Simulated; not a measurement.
# InP: the cost of one run

Method: DFT, PBE, no spin polarisation, plane waves, PAW.

## (1) The structure

The structure is cubic, space group F-43m (No. 216). Conventional cell: a = 5.862 Å, b = 5.862 Å, c = 5.862 Å, α = 90.00°, β = 90.00°, γ = 90.00°. Around In (site symmetry -43m) lie 4 P at 2.54 Å. P (site symmetry -43m) has 4 In at 2.54 Å as nearest neighbours.

Coordinates:

```cif
data_structure
_symmetry_space_group_name_H-M 'P 1'
_symmetry_Int_Tables_number 1
_cell_length_a 4.1448
_cell_length_b 4.1448
_cell_length_c 4.1448
_cell_angle_alpha 60.000
_cell_angle_beta 60.000
_cell_angle_gamma 60.000
_cell_volume 50.35
loop_
_atom_site_label
_atom_site_type_symbol
_atom_site_fract_x
_atom_site_fract_y
_atom_site_fract_z
_atom_site_occupancy
In1 In 0.00000 0.00000 0.00000 1
P1 P 0.25000 0.25000 0.25000 1
```

It is a restart: the density comes from an earlier run on this cell.

## (2) The run

File input.yaml:

```yaml
crystal:
  lattice:
    - [0.0, 2.930821, 2.930821]
    - [2.930821, 0.0, 2.930821]
    - [2.930821, 2.930821, 0.0]
  atoms:
    - { symbol: In, position: [0.0, 0.0, 0.0] }
    - { symbol: P, position: [0.25, 0.25, 0.25] }
  symmetry: { tolerance: 0.0003 }
kpoints:
  mp_grid: { grid: [8, 8, 8], shift: [0, 0, 0] }
  band_path:
    path:
      - [0.0, 0.0, 0.0]
      - [-0.5, -0.5, 0.0]
      - [-0.375, -0.375, 0.25]
      - [-0.375, 0.0, 0.375]
      - [0.0, 0.0, 0.0]
      - [0.0, 0.0, 0.5]
      - [-0.5, -0.25, 0.25]
      - [-0.5, -0.5, 0.0]
    npoints: 8
magnetization:
  spin_polarized: false
scf:
  occupations: { method: fermi_dirac }
  lower_state_search: "off"
  max_iter: 200
hamiltonian:
  pseudopotentials: { kind: paw }
  xc: pbe
basis:
  ecutwfc: 420
  fft_grid_basis: typed
output:
  forces: true
  stress: true
  eigenvalues: true
  bader: true
  populations: true
  elf: true
  write_potential: true
  volumetric_format: npy
  dos:
    e_range: [-12, 8]
    de: 0.05
    projected: { site_lists: { In: [In], P: [P] } }
checkpoint:
  read: saved_state
```

**Question.** How long does this run take on 1 thread of an Arm CPU, shared host, and how much memory does it need?

About 19 s, with a peak of 0.32 GiB.
